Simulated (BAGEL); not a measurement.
# SiH2 (SMILES [H][Si][H]): levels of theory compared

Aim: a comparison of 6 runs (HF/cc-pVDZ, HF/def2-SVP, PBE0/def2-SVP, Slater exchange/cc-pVDZ-DK, B3LYP/6-311+G**, CIS/cc-pVDZ) of SiH2. 

The results are computed with BAGEL 1.2.2.

8 further runs of the same task are left out: 2 that didn't finish, 6 set aside as unsound or not needed.

**What is known from experiment.**

Silylene is a bent molecule with a singlet ground state, in which silicon keeps a lone pair of largely s character and binds the two hydrogens mainly through its p orbitals, so that the H–Si–H angle lies close to a right angle. Reference works give this angle as 92.5° [1] and, for the effective r₀ structure, 92.1° [4]; the Si–H bond length is given as 0.1516 nm [1].

The compiled rotational constants of the ground vibrational level are A₀ = 8.096 cm⁻¹, B₀ = 7.021 cm⁻¹ and C₀ = 3.700 cm⁻¹ [4]. Zero-point motion lowers them slightly, by roughly 2% or less, from the constants of the static equilibrium geometry.

The lone pair also governs the lowest singlet excitation, Ã ¹B₁ ← X̃¹A₁, which promotes one of its electrons into the empty out-of-plane p orbital. Laser-induced fluorescence in silane or disilane plasmas uses excitation at 580 nm [5]. This wavelength pumps a single vibronic band, and is neither an absorption maximum nor a vertical excitation energy.

For the energy of forming the molecule from the elements, a reference work gives an enthalpy of 273 ± 2 kJ/mol for the singlet at 298 K [3]. Older compiled values are lower: kinetic work is quoted at 243, 248, 254 ± 5 and 256 ± 5 kJ/mol [1], and another compilation gives 245.2 ± 15 kJ/mol at 298 K [2]. Later work supports a value near 273 kJ/mol, which is therefore the one to set beside a calculation. The comparison requires the singlet state, since the triplet lies well above it. As compiled figures, these values suit a general check of structure and energetics better than a fine test of method.

Sources

[1] a printed reference work, on structures and heats of formation of silylenes
[2] a printed reference work, on heats of formation of free radicals
[3] a printed reference work, on enthalpies of formation of free radicals
[4] a printed reference work, on rotational constants and geometry of small molecules
[5] a printed reference work, on laser-induced fluorescence detection of plasma species

The runs below aren't set against these values.

## (1) The molecule

SiH2: 3 atoms, total charge 0, spin state singlet. SMILES: `[H][Si][H]`. Geometry: relaxed at GFN2-xTB.

Bond lengths: Si1–H2 1.486 Å, Si1–H3 1.485 Å. Angles: H2–Si1–H3 97.1°.

## (2) The energy at HF/cc-pVDZ (run 1)

Contents of hf.json:

```json
{ "bagel": [

{
  "title": "molecule",
  "basis": "cc-pvdz.json",
  "df_basis": "cc-pvtz-jkfit",
  "angstrom": false,
  "geometry": [
    { "atom": "Si", "xyz": [  0.00986437, -0.01542017, -1.23909342 ] },
    { "atom": "H", "xyz": [  2.09803064, -0.03781342,  0.63761249 ] },
    { "atom": "H", "xyz": [ -2.10789501,  0.05323358,  0.60148093 ] }
  ]
},
{ "title": "hf", "df": false },
{ "title": "print", "file": "orbitals.molden", "orbitals": true }

]}
```

The basis set cc-pVDZ is read from a file made from the Basis Set Exchange's data (not shown).

The run is started by

```sh
$ BAGEL_NUM_THREADS=1 BAGEL hf.json > hf.out
```

The program printed:

```text
* using 1 threads per process

  ===============================================================
  ===============================================================

  *** Geometry ***

  { "atom" : "Si", "xyz" : [      0.009864,     -0.015420,     -1.239093 ] },
  { "atom" : "H", "xyz" : [      2.098031,     -0.037813,      0.637612 ] },
  { "atom" : "H", "xyz" : [     -2.107895,      0.053234,      0.601481 ] },

  Number of auxiliary basis functions:      181

  Since a DF basis is specified, we compute 2- and 3-index integrals:
    o Being stored without compression. Storage requirement is 0.001 GB

  Number of basis functions:       28
  Number of electrons      :       16

    * METHOD: MOLECULE                             0.02

  *** RHF ***

  === Nuclear Repulsion ===
    10.2121888363

      * DIIS with orbital gradients will be used.

  === RHF iteration (cc-pvdz.json) ===
      0       -289.97795229          0.01127293           0.02
      1       -290.01494288          0.00256313           0.02
      2       -290.01719418          0.00057412           0.02
      3       -290.01728282          0.00015955           0.02
      4       -290.01729057          0.00002361           0.02
      5       -290.01729072          0.00000334           0.02
      6       -290.01729072          0.00000068           0.02
      7       -290.01729072          0.00000019           0.02
      8       -290.01729072          0.00000003           0.02
      9       -290.01729072          0.00000001           0.01
    * SCF iteration converged.

    * Permanent dipole moment:
           (    0.002129,    -0.002634,    -0.210849) a.u.

    * METHOD: HF                                   0.19

    * METHOD: PRINT                                0.00

  ===============================================================
```

It took 0.34 s on 1 thread of Arm Neoverse V1, shared host.

## (3) The energy at HF/def2-SVP (run 2)

Contents of input.json:

```json
{ "bagel" : [

{
  "title" : "molecule",
  "basis" : "svp",
  "df_basis" : "qzvpp-jkfit",
  "angstrom" : true,
  "geometry" : [
    { "atom" : "Si", "xyz" : [    0.005220,   -0.008160,   -0.655700 ] },
    { "atom" : "H", "xyz" : [    1.110230,   -0.020010,    0.337410 ] },
    { "atom" : "H", "xyz" : [   -1.115450,    0.028170,    0.318290 ] }
  ]
},
{
  "title" : "hf",
  "df" : false
},
{
  "title" : "print",
  "file" : "orbitals.molden",
  "orbitals" : true
}

]}
```

The run is started by

```sh
$ BAGEL_NUM_THREADS=1 BAGEL input.json > input.out
```

The program printed:

```text
* using 1 threads per process

  ===============================================================
  ===============================================================

  *** Geometry ***

  { "atom" : "Si", "xyz" : [      0.009864,     -0.015420,     -1.239093 ] },
  { "atom" : "H", "xyz" : [      2.098031,     -0.037813,      0.637612 ] },
  { "atom" : "H", "xyz" : [     -2.107895,      0.053234,      0.601481 ] },

  Number of auxiliary basis functions:      164

  Since a DF basis is specified, we compute 2- and 3-index integrals:
    o Being stored without compression. Storage requirement is 0.001 GB

  Number of basis functions:       28
  Number of electrons      :       16

    * METHOD: MOLECULE                             0.02

  *** RHF ***

  === Nuclear Repulsion ===
    10.2121888444

      * DIIS with orbital gradients will be used.

  === RHF iteration (svp) ===
      0       -289.87862242          0.01444457           0.01
      1       -289.92236308          0.00250015           0.01
      2       -289.92427341          0.00066468           0.01
      3       -289.92441597          0.00016813           0.01
      4       -289.92442385          0.00002673           0.01
      5       -289.92442404          0.00000457           0.01
      6       -289.92442405          0.00000072           0.01
      7       -289.92442405          0.00000020           0.01
      8       -289.92442405          0.00000003           0.01
      9       -289.92442405          0.00000000           0.01
    * SCF iteration converged.

    * Permanent dipole moment:
           (    0.002467,    -0.003132,    -0.250815) a.u.

    * METHOD: HF                                   0.14

    * METHOD: PRINT                                0.00

  ===============================================================
```

Run time: 0.3 s. Hardware: 1 thread of Arm Neoverse V1, shared host.

Runs 3 to 5 aren't shown in full; the table further down has their settings and results.

## (4) The excited states at CIS/cc-pVDZ (density fitting with cc-pvtz-jkfit) (run 6)

Contents of input.json:

```json
{ "bagel": [

{
  "title": "molecule",
  "basis": "cc-pvdz.json",
  "df_basis": "cc-pvtz-jkfit",
  "geometry": [
    { "atom": "Si", "xyz": [     0.00986437,    -0.01542017,    -1.23909342 ] },
    { "atom": "H", "xyz": [     2.09803064,    -0.03781342,     0.63761249 ] },
    { "atom": "H", "xyz": [    -2.10789501,     0.05323358,     0.60148093 ] }
  ]
},

{ "title": "hf" },

{ "title": "cis", "nstate": 4 }

]}
```

The basis set cc-pVDZ is read from a file made from the Basis Set Exchange's data (not shown).

The run is started by

```sh
$ BAGEL_NUM_THREADS=1 BAGEL input.json > input.out
```

The program printed:

```text
* using 1 threads per process

  ===============================================================
  ===============================================================

  *** Geometry ***

  { "atom" : "Si", "xyz" : [      0.009864,     -0.015420,     -1.239093 ] },
  { "atom" : "H", "xyz" : [      2.098031,     -0.037813,      0.637612 ] },
  { "atom" : "H", "xyz" : [     -2.107895,      0.053234,      0.601481 ] },

  Number of auxiliary basis functions:      181

  Since a DF basis is specified, we compute 2- and 3-index integrals:
    o Being stored without compression. Storage requirement is 0.001 GB

  Number of basis functions:       28
  Number of electrons      :       16

    * METHOD: MOLECULE                             0.02

  *** RHF ***

  === Nuclear Repulsion ===
    10.2121888363

      * DIIS with orbital gradients will be used.

  === RHF iteration (cc-pvdz.json) ===
      0       -290.00221097          0.00904823           0.00
      1       -290.01574455          0.00275361           0.00
      2       -290.01724060          0.00036597           0.00
[... 5 lines of this table left out ...]
      8       -290.01728307          0.00000001           0.00
    * SCF iteration converged.

    * Permanent dipole moment:
           (    0.002129,    -0.002634,    -0.210900) a.u.

    * METHOD: HF                                   0.04

  === CIS iteration ===

        0     0     0.09836306     0.00605710      0.00
        0     1     0.21728863     0.00513918      0.00
        0     2     0.29718445     0.00584785      0.00
[... 35 lines of this table left out ...]
        7     3     0.30437772     0.00000049      0.00

    * CIS converged

    * Permanent dipole moment: Transition 0 -> 0
           (   -0.011595,    -0.533021,     0.006541) a.u.

    * Permanent dipole moment: Transition 0 -> 1
           (    0.000007,     0.000314,    -0.000004) a.u.

    * Permanent dipole moment: Transition 0 -> 2
           (   -1.088444,     0.023548,    -0.010519) a.u.

    * Permanent dipole moment: Transition 0 -> 3
           (    0.007862,    -0.009900,    -0.792849) a.u.

    * METHOD: CIS                                  0.02

  ===============================================================
```

It took 0.2 s on 1 thread of Arm Neoverse V1, shared host.

The roots found:

```tsv
excited state	energy (eV)	strength
1	2.380	0.0332
2	5.673	0.0000
3	7.725	0.4487
4	8.283	0.2552
```

## (5) The series

```tsv
run	level	integral approximation	task	energy (Eh)	dipole moment (D)	HOMO energy (eV)	LUMO energy (eV)	wall time
1	HF/cc-pVDZ	none	energy	-290.017291	0.54	-8.95	0.31	0.34 s
2	HF/def2-SVP	none	energy	-289.924424	0.64	-8.96	0.36	0.3 s
3	PBE0/def2-SVP (density fitting with qzvpp-jkfit)	qzvpp-jkfit	energy	-290.383195	0.68	-6.59	-3.04	0.54 s
4	Slater exchange/cc-pVDZ-DK (DKH2, density fitting with cc-pvtz-jkfit)	cc-pvtz-jkfit	energy	-288.849849	0.64	-4.37	-3.09	0.38 s
5	B3LYP/6-311+G** (density fitting with qzvpp-jkfit)	qzvpp-jkfit	energy	-290.638778	0.53	-6.46	-3.33	0.76 s
6	CIS/cc-pVDZ (density fitting with cc-pvtz-jkfit)	cc-pvtz-jkfit	excited	-290.017283	–	–	–	0.2 s
```

## (6) Outcome

| quantity | value |
| --- | --- |
| run 6: ground-state or mean-field energy | -290.01728 Eh |
| run 6: lowest excitation energy | 2.38 eV |

**Reading.** Over runs 1, 2, 3, 4, 5 the dipole moment (its size) runs from 0.53 D (B3LYP/6-311+G**) to 0.68 D (PBE0/def2-SVP). The two ends differ in method and basis. Over runs 1, 2, 3, 4, 5 the HOMO–LUMO gap runs from 1.29 eV (Slater exchange/cc-pVDZ-DK) to 9.33 eV (HF/def2-SVP). The two ends differ in method and basis and Hamiltonian. Totals of different functionals can't be ranked against each other. Some runs of one species differ in core potentials or relativity; totals across that change don't compare. All runs together took 2.5 s, the longest 0.76 s.
